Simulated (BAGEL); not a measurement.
**RI-MP2/cc-pVTZ (density fitting with cc-pvtz-jkfit, cc-pvtz-ri for correlation) run of CH6Si (SiMeH3)**

What is the energy change on altering one bond length of CH6Si (SiMeH3) at RI-MP2/cc-pVTZ (density fitting with cc-pvtz-jkfit, cc-pvtz-ri for correlation)? 

Program for the calculation: BAGEL 1.2.2.

7 further runs of the same task are left out: 4 that didn't finish, 3 set aside as unsound or not needed.

**Experimental background.**

Methylsilane is a symmetric rotor whose threefold axis runs along the C–Si bond. A compilation of rotational spectroscopy gives the rotational constant B, perpendicular to that axis, as 10968.96 MHz [5]. The compiled C–Si bond length is 1.867 Å [4], and the compiled electric dipole moment of the gas-phase molecule is 0.735 D [1].

The gas-phase heat of formation from the elements is listed as −8.0 kcal/mol, a compiled experimental value [3]. For breaking one Si–H bond to give CH₃SiH₂ and H, a reference work lists an enthalpy of 374.9 kJ/mol at 298 K [6]; this is an older value, and later work puts it higher. Zero-point energy, only partly offset by thermal terms, places this enthalpy roughly 20 kJ/mol below the static bond energy.

Fragmentation on ionization was studied in the gas phase by electron impact with the retarding potential difference method. The compiled appearance energies are 11.45 ± 0.05 eV for CH₄Si⁺, formed with loss of H₂, 11.80 ± 0.05 eV for CH₅Si⁺, formed with loss of H, and 14.05 ± 0.05 eV for CH₃Si⁺, formed with loss of H₂ and H [2]. Among these three channels, loss of H₂ thus opens first, 0.35 eV below loss of a hydrogen atom. These energies are onsets of ion formation, not adiabatic reaction energies.

Sources

[1] a printed reference work, on gas-phase electric dipole moments of small molecules
[2] a printed reference work, on ionization and appearance potentials of silicon compounds
[3] a printed reference work, on calculated and experimental heats of formation of molecules
[4] a printed reference work, on pi bonding and geometry of small molecules
[5] a printed reference work, on rotational energy levels of symmetric rotor molecules
[6] a printed reference work, on bond dissociation energies of polyatomic molecules

The runs below aren't set against these values.

### 1 The system as given

CH6Si has 8 atoms, charge 0, and is taken as a singlet. As SMILES, `[H][Si]([H])([H])C`. The shape is that of a GFN2-xTB optimisation.

Bond lengths: Si1–C2 1.895 Å, C2–H3 1.086 Å, C2–H4 1.087 Å, C2–H5 1.087 Å, Si1–H6 1.465 Å, Si1–H7 1.465 Å, Si1–H8 1.465 Å. Some angles: Si1–C2–H3 111.3°, Si1–C2–H4 111.3°, Si1–C2–H5 111.3°, C2–Si1–H6 109.6°, C2–Si1–H7 109.6°, C2–Si1–H8 109.6°, H3–C2–H4 107.5°, H3–C2–H5 107.6°, H4–C2–H5 107.6°, H6–Si1–H7 109.4°.

### 2 The energy at RI-MP2/cc-pVTZ (density fitting with cc-pvtz-jkfit, cc-pvtz-ri for correlation)

Input file calc.json:

```json
{ "bagel" : [

{
  "title" : "molecule",
  "basis" : "cc-pvtz.json",
  "df_basis" : "cc-pvtz-jkfit",
  "angstrom" : true,
  "geometry" : [
    { "atom" : "Si", "xyz" : [      -0.001940,       0.003040,      -0.911630 ] },
    { "atom" : "C", "xyz" : [       0.002260,      -0.003450,       0.983790 ] },
    { "atom" : "H", "xyz" : [      -1.007880,       0.045000,       1.380680 ] },
    { "atom" : "H", "xyz" : [       0.551160,       0.846440,       1.380230 ] },
    { "atom" : "H", "xyz" : [       0.466040,      -0.905320,       1.373720 ] },
    { "atom" : "H", "xyz" : [       1.377200,      -0.025270,      -1.405730 ] },
    { "atom" : "H", "xyz" : [      -0.667430,       1.214970,      -1.396360 ] },
    { "atom" : "H", "xyz" : [      -0.719410,      -1.175410,      -1.404700 ] }
  ]
},

{
  "title" : "hf"
},

{
  "title" : "mp2",
  "ncore" : 6,
  "aux_basis" : "cc-pvtz-ri"
}

]}
```

The basis set cc-pVTZ is read from a file made from the Basis Set Exchange's data (not shown).

The run is started by

```
$ BAGEL_NUM_THREADS=1 BAGEL calc.json > calc.out
```

Log:

```text
* using 1 threads per process

  ===============================================================
  ===============================================================

  *** Geometry ***

  { "atom" : "Si", "xyz" : [     -0.003666,      0.005745,     -1.722731 ] },
  { "atom" : "C", "xyz" : [      0.004271,     -0.006520,      1.859094 ] },
  { "atom" : "H", "xyz" : [     -1.904617,      0.085038,      2.609107 ] },
  { "atom" : "H", "xyz" : [      1.041541,      1.599540,      2.608257 ] },
  { "atom" : "H", "xyz" : [      0.880688,     -1.710807,      2.595955 ] },
  { "atom" : "H", "xyz" : [      2.602531,     -0.047753,     -2.656445 ] },
  { "atom" : "H", "xyz" : [     -1.261260,      2.295961,     -2.638738 ] },
  { "atom" : "H", "xyz" : [     -1.359488,     -2.221203,     -2.654498 ] },

  Number of auxiliary basis functions:      380

  Since a DF basis is specified, we compute 2- and 3-index integrals:
    o Being stored without compression. Storage requirement is 0.067 GB

  Number of basis functions:      148
  Number of electrons      :       26

    * METHOD: MOLECULE                             0.19

  *** RHF ***

  === Nuclear Repulsion ===
    62.7650065773

      * DIIS with orbital gradients will be used.

  === RHF iteration (cc-pvtz.json) ===
      0       -330.19317208          0.01470726           0.06
      1       -330.29954509          0.00614089           0.06
      2       -330.32033628          0.00148575           0.06
      3       -330.32201042          0.00014038           0.06
      4       -330.32203247          0.00002643           0.06
      5       -330.32203327          0.00000486           0.07
      6       -330.32203330          0.00000117           0.06
      7       -330.32203330          0.00000023           0.06
      8       -330.32203330          0.00000006           0.06
      9       -330.32203330          0.00000002           0.06
     10       -330.32203330          0.00000000           0.06
    * SCF iteration converged.

    * Permanent dipole moment:
           (   -0.000669,     0.000829,    -0.217933) a.u.

    * METHOD: HF                                   0.84

  *** RHF ***

  === Nuclear Repulsion ===
    62.7650065773

      * DIIS with orbital gradients will be used.

  === RHF iteration (cc-pvtz.json) ===
      0       -330.32203330          0.00000000           0.06
    * SCF iteration converged.

    * Permanent dipole moment:
           (   -0.000669,     0.000829,    -0.217933) a.u.

  === DF-MP2 calculation ===

    * freezing 6 orbitals
  Number of auxiliary basis functions:      383

  Since a DF basis is specified, we compute 2- and 3-index integrals:
    o Being stored without compression. Storage requirement is 0.067 GB

  Number of basis functions:      148
  Number of electrons      :       26

    * 3-index integral transformation done
    * assembly done

      MP2 correlation energy:   -0.3180982221      0.25

      MP2 total energy:       -330.6401315228

    * METHOD: MP2                                  0.39

  ===============================================================
```

Run time: 1.6 s. Hardware: 1 thread of Arm Neoverse V2, shared host; peak memory 0.19 GiB.

### 3 The distorted shape

Input file mp2.json:

```json
{ "bagel": [

{
  "title": "molecule",
  "basis": "cc-pvtz.json",
  "df_basis": "cc-pvtz-jkfit",
  "angstrom": true,
  "geometry": [
    { "atom": "Si", "xyz": [       1.008211,      -0.045411,      -1.308524 ] },
    { "atom": "C", "xyz": [       1.012411,      -0.051901,       0.586896 ] },
    { "atom": "H", "xyz": [      -1.007880,       0.045000,       1.380680 ] },
    { "atom": "H", "xyz": [       1.561311,       0.797989,       0.983336 ] },
    { "atom": "H", "xyz": [       1.476191,      -0.953771,       0.976826 ] },
    { "atom": "H", "xyz": [       2.387351,      -0.073721,      -1.802624 ] },
    { "atom": "H", "xyz": [       0.342721,       1.166519,      -1.793254 ] },
    { "atom": "H", "xyz": [       0.290741,      -1.223861,      -1.801594 ] }
  ]
},

{
  "title": "hf"
},

{
  "title": "mp2",
  "ncore": 6,
  "aux_basis": "cc-pvtz-ri"
}

]}
```

The basis set cc-pVTZ is read from a file made from the Basis Set Exchange's data (not shown).

The run is started by

```
$ BAGEL_NUM_THREADS=1 BAGEL mp2.json > mp2.out
```

Log:

```text
* using 1 threads per process

  ===============================================================
  ===============================================================

  *** Geometry ***

  { "atom" : "Si", "xyz" : [      1.905243,     -0.085814,     -2.472752 ] },
  { "atom" : "C", "xyz" : [      1.913180,     -0.098079,      1.109073 ] },
  { "atom" : "H", "xyz" : [     -1.904617,      0.085038,      2.609107 ] },
  { "atom" : "H", "xyz" : [      2.950450,      1.507981,      1.858236 ] },
  { "atom" : "H", "xyz" : [      2.789597,     -1.802366,      1.845934 ] },
  { "atom" : "H", "xyz" : [      4.511440,     -0.139312,     -3.406466 ] },
  { "atom" : "H", "xyz" : [      0.647649,      2.204401,     -3.388759 ] },
  { "atom" : "H", "xyz" : [      0.549421,     -2.312762,     -3.404519 ] },

  Number of auxiliary basis functions:      380

  Since a DF basis is specified, we compute 2- and 3-index integrals:
    o Being stored without compression. Storage requirement is 0.067 GB

  Number of basis functions:      148
  Number of electrons      :       26

    * METHOD: MOLECULE                             0.19

  *** RHF ***

  === Nuclear Repulsion ===
    60.2474532532

      * DIIS with orbital gradients will be used.

  === RHF iteration (cc-pvtz.json) ===
      0       -329.98658474          0.01428465           0.06
      1       -330.08976414          0.00963546           0.06
      2       -330.14540495          0.00170426           0.06
      3       -330.14916734          0.00024044           0.06
      4       -330.14929706          0.00008792           0.06
      5       -330.14931416          0.00002579           0.06
      6       -330.14931505          0.00000495           0.06
      7       -330.14931508          0.00000169           0.06
      8       -330.14931508          0.00000037           0.06
      9       -330.14931508          0.00000015           0.06
     10       -330.14931508          0.00000004           0.06
     11       -330.14931508          0.00000001           0.06
     12       -330.14931508          0.00000000           0.06
    * SCF iteration converged.

    * Permanent dipole moment:
           (   -0.674275,     0.031632,     0.171524) a.u.

    * METHOD: HF                                   0.94

  *** RHF ***

  === Nuclear Repulsion ===
    60.2474532532

      * DIIS with orbital gradients will be used.

  === RHF iteration (cc-pvtz.json) ===
      0       -330.14931508          0.00000000           0.05
    * SCF iteration converged.

    * Permanent dipole moment:
           (   -0.674275,     0.031632,     0.171524) a.u.

  === DF-MP2 calculation ===

    * freezing 6 orbitals
  Number of auxiliary basis functions:      383

  Since a DF basis is specified, we compute 2- and 3-index integrals:
    o Being stored without compression. Storage requirement is 0.067 GB

  Number of basis functions:      148
  Number of electrons      :       26

    * 3-index integral transformation done
    * assembly done

      MP2 correlation energy:   -0.3293805280      0.24

      MP2 total energy:       -330.4786956128

    * METHOD: MP2                                  0.37

  ===============================================================
```

It took 1.7 s on 1 thread of Arm Neoverse V2, shared host; peak memory 0.19 GiB.

### 4 Summary of results

Level: RI-MP2/cc-pVTZ (density fitting with cc-pvtz-jkfit, cc-pvtz-ri for correlation), 6 core orbitals frozen.

```
                                                         quantity          value
                                        first shape: total energy  -330.64013 Eh
         first shape: correlation energy (6 core orbitals frozen)     -318.1 mEh
                                    distorted shape: total energy  -330.47870 Eh
     distorted shape: correlation energy (6 core orbitals frozen)     -329.4 mEh
energy change with the C2–H3 bond stretched from 1.086 to 2.173 Å       4.393 eV
```

In words: One bond (distorted shape) is far stretched, which a spin-restricted single reference describes badly; perturbation theory on it can break down and give far too much correlation. With the C2–H3 bond stretched from 1.086 to 2.173 Å the energy rises by 4.39 eV (424 kJ/mol). The first shape isn't relaxed at this level, so the change isn't measured from a minimum. A restricted reference can't describe the breaking bond well at this length.
